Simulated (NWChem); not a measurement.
# M06-2X/6-31G(d) (spherical functions) run of C3H6 (cyclopropane)

Aim: the vertical ionisation energy of C3H6 (cyclopropane) at M06-2X/6-31G* (spherical functions), from 2 runs. 

Program for the calculation: NWChem 7.3.0.

7 further runs of the same task are left out: 7 set aside as unsound or not needed.

**What is known from experiment.**

Q: What is known of its heat of combustion and formation?
A: Reference works give a combustion enthalpy of −2091.3 kJ/mol, with carbon dioxide gas and liquid water as products [4][5]; one of them refers it to 298.15 K [5]. A third compilation gives −499.89 kcal/mol from combustion calorimetry [6], which is the same to within about 0.3 kJ/mol after conversion. A calculation with gaseous water must allow for condensation, which makes the measured reaction more exothermic by roughly 44 kJ per mole of water. The compiled standard enthalpy of formation of the gas is 53.3 kJ/mol, and its standard entropy is 237.6 J/(K mol) [1].

Q: How long is the C–H bond?
A: A compiled value is 1.089 Å [2]. Anharmonic vibration makes an averaged C–H distance longer than the equilibrium one, typically by 0.01 to 0.02 Å, so a static optimisation should give a slightly shorter bond.

Q: How readily does it lose an electron or take up a proton?
A: The compiled first ionization energy is 9.86 eV [3]. It is adiabatic, so it is to be compared with the difference between the relaxed molecule and the relaxed cation, not with a vertical transition. The gas-phase proton affinity is compiled as 179.8 kcal/mol, on an older scale and for the cyclic protonated product, not a ring-opened cation [11].

Q: What does NMR show?
A: Compiled data put the ring protons at 0.2 ppm [9], well upfield of ordinary alkane CH₂ groups. The one-bond C–H coupling is 161.0 Hz [7]. Between protons, the geminal coupling is −4.3 Hz, and the vicinal couplings are 8.97 Hz (cis) and 5.58 Hz (trans) [8]; these were probably measured in the liquid or in solution, not in the gas.

Q: How polarisable is the molecule?
A: A reference work gives a mean static polarisability of 6.3 × 10⁻⁴⁰ C² m² J⁻¹, derived from the dielectric constant [10]. It includes the vibrational (atomic) polarisation, so a purely electronic calculation leaves out part of it.

Sources

[1] a printed reference work, on standard thermodynamic data of inorganic and organic substances
[2] a printed reference work, on semiempirical molecular orbital calculations of molecular geometries
[3] a printed reference work, on ionization energies and electron affinities of organic molecules
[4] a printed reference work, on combustion and vaporisation enthalpies of simple compounds
[5] a printed reference work, on standard thermochemical data of inorganic and organic substances
[6] a printed reference work, on heats of combustion of organic compounds
[7] a printed reference work, on carbon-13 NMR shifts and coupling constants
[8] a printed reference work, on proton NMR spin systems and coupling constants
[9] a printed reference work, on proton NMR shifts, units and azeotrope tables
[10] a printed reference work, on molecular polarisabilities and hyperpolarisabilities of small molecules
[11] a printed reference work, on ion-molecule reactions and isomeric ion reactivity

This is context; the session makes no direct comparison.

### Step 1. The molecule

C3H6: 9 atoms, total charge 0, spin state singlet. SMILES: `C1CC1`. The coordinates come from a PBE0-D4/def2-TZVP relaxation.

Bond lengths: C1–C2 1.497 Å, C1–C3 1.497 Å, C2–C3 1.497 Å, C1–H4 1.083 Å, C1–H5 1.083 Å, C2–H6 1.083 Å, C2–H7 1.083 Å, C3–H8 1.083 Å, C3–H9 1.083 Å. Some angles: C1–C2–C3 60.0°, C2–C1–C3 60.0°, C1–C3–C2 60.0°, C1–C2–H6 118.0°, C1–C2–H7 118.0°, C3–C2–H6 118.0°, C3–C2–H7 118.0°, C2–C1–H4 118.0°, C2–C1–H5 118.0°, C3–C1–H4 118.0°.

### Step 2. A single-point energy at M06-2X/6-31G(d) (spherical functions)

Contents of c3h6.nw:

```
start c3h6
memory 2200 mb
geometry noautosym nocenter noautoz
   C       -0.517900       0.019300      -0.686000
   C        0.732100       0.469600       0.003900
   C       -0.184700      -0.504300       0.676400
   H       -1.333400       0.726200      -0.773800
   H       -0.419800      -0.654400      -1.528000
   H        0.766100       1.482700       0.384900
   H        1.679800       0.102000      -0.369100
   H        0.140000      -1.533900       0.760300
   H       -0.773700      -0.153400       1.514500
end
basis spherical bse
   C library 6-31G*
   H library 6-31G*
end
dft
   xc m06-2x
   mult 1
   grid fine
   convergence energy 0.01
   maxiter 100
   mulliken
   noprint "final vectors analysis"
end
task dft energy
```

Run with:

```console
$ nwchem c3h6.nw > c3h6.out
```

The program printed, shortened:

```text
[...]
          Wavefunction type:  closed shell.
          No. of atoms     :     9
          No. of electrons :    24
[...]
          Charge           :     0
          Spin multiplicity:     1
[...]
          AO basis - number of functions:    54
[...]
              XC Information
              --------------
                       M06-2X Method XC Functional
                     Hartree-Fock (Exact) Exchange  0.540
                        M06-2X Exchange Functional  1.000
                      M06-2X Correlation Potential  1.000
[...]
 d= 0,ls=0.0,diis     1   -117.8056060731 -1.94D+02  5.70D-03  1.50D-01     2.1
[...]
 d= 0,ls=0.0,diis     6   -117.8289111333 -7.95D-08  3.20D-06  4.45D-09     9.1
         Total DFT energy =     -117.828911133342
      One electron energy =     -307.432074185102
           Coulomb energy =      132.016995704407
    Exchange-Corr. energy =      -18.487747166327
 Nuclear repulsion energy =       76.073914513681
[...]
      Total Density - Mulliken Population Analysis
     ---------------------------------------------
    Atom       Charge   Shell Charges
 -----------   ------   -------------------------------------------------------
    1 C    6     6.35   2.00  0.65  2.11  0.59  0.96  0.04
    2 C    6     6.34   2.00  0.65  2.11  0.59  0.96  0.04
    3 C    6     6.34   2.00  0.65  2.11  0.59  0.96  0.04
    4 H    1     0.83   0.52  0.30
    5 H    1     0.83   0.52  0.30
    6 H    1     0.83   0.52  0.30
    7 H    1     0.83   0.52  0.30
    8 H    1     0.83   0.52  0.30
    9 H    1     0.83   0.52  0.30
[...]
```

Run time: 9.9 s. Hardware: 1 thread of Intel Xeon Platinum 8375C at 2.90GHz (Ice Lake), shared host; peak memory 0.12 GiB.

### Step 3. The doublet cation

Contents of c3h6.nw:

```
start c3h6
memory stack 880 mb heap 220 mb global 1100 mb
charge 1
geometry units au noautosym nocenter noautoz
   C  -0.97868916  0.03647171 -1.29635212
   C   1.38346850  0.88741539  0.00736993
   C  -0.34903242 -0.95298888  1.27821075
   H  -2.51976081  1.37231911 -1.46227008
   H  -0.79330703 -1.23663678 -2.88750152
   H   1.44771918  2.80189692  0.72735559
   H   3.17436194  0.19275206 -0.69749791
   H   0.26456166 -2.89865090  1.43675877
   H  -1.46208110 -0.28988399  2.86199022
end
basis spherical bse
   * library 6-31G*
end
dft
   xc m06-2x
   mult 2
   grid fine
   convergence energy 0.01
   iterations 100
   mulliken
   noprint "final vectors analysis"
end
task dft energy
```

Run with:

```console
$ nwchem c3h6.nw > c3h6.out
```

The program printed, shortened:

```text
[...]
          Wavefunction type:  spin polarized.
          No. of atoms     :     9
          No. of electrons :    23
[...]
          Charge           :     1
          Spin multiplicity:     2
[...]
          AO basis - number of functions:    54
[...]
              XC Information
              --------------
                       M06-2X Method XC Functional
                     Hartree-Fock (Exact) Exchange  0.540
                        M06-2X Exchange Functional  1.000
                      M06-2X Correlation Potential  1.000
[...]
 d= 0,ls=0.0,diis     1   -117.3764459621 -1.93D+02  5.08D-03  1.10D-01     2.5
[...]
 d= 0,ls=0.0,diis    16   -117.4302000796 -8.39D-09  5.14D-07  1.83D-10    25.0
[...]
         Total DFT energy =     -117.430200079565
      One electron energy =     -300.374027592196
           Coulomb energy =      125.027864720701
    Exchange-Corr. energy =      -18.157946255328
 Nuclear repulsion energy =       76.073909047258
[...]
      Total Density - Mulliken Population Analysis
     ---------------------------------------------
    Atom       Charge   Shell Charges
 -----------   ------   -------------------------------------------------------
    1 C    6     6.33   2.00  0.68  2.07  0.67  0.86  0.04
    2 C    6     6.33   2.00  0.68  2.07  0.67  0.86  0.04
    3 C    6     6.26   2.00  0.71  2.03  0.68  0.80  0.04
    4 H    1     0.68   0.50  0.18
    5 H    1     0.68   0.50  0.18
    6 H    1     0.68   0.50  0.18
    7 H    1     0.68   0.50  0.18
    8 H    1     0.68   0.51  0.17
    9 H    1     0.68   0.51  0.17
[...]
      <S2> =      0.7522 (Exact =     0.7500)
[...]
```

It took 26 s on 1 thread of Intel Xeon Platinum 8375C at 2.90GHz (Ice Lake), shared host; peak memory 0.11 GiB.

### Step 4. What came out

At M06-2X/6-31G* (spherical functions):

| quantity | value |
| --- | --- |
| singlet C3H6: total energy | -117.82891 Eh |
| singlet C3H6: dipole moment | 0.00 D |
| doublet cation: total energy | -117.43020 Eh |
| doublet cation: ⟨S²⟩ | 0.752 |
| vertical ionisation energy (to the doublet cation) | 10.849 eV |

**Reading.** Removing an electron at fixed nuclei costs 10.85 eV (1047 kJ/mol).
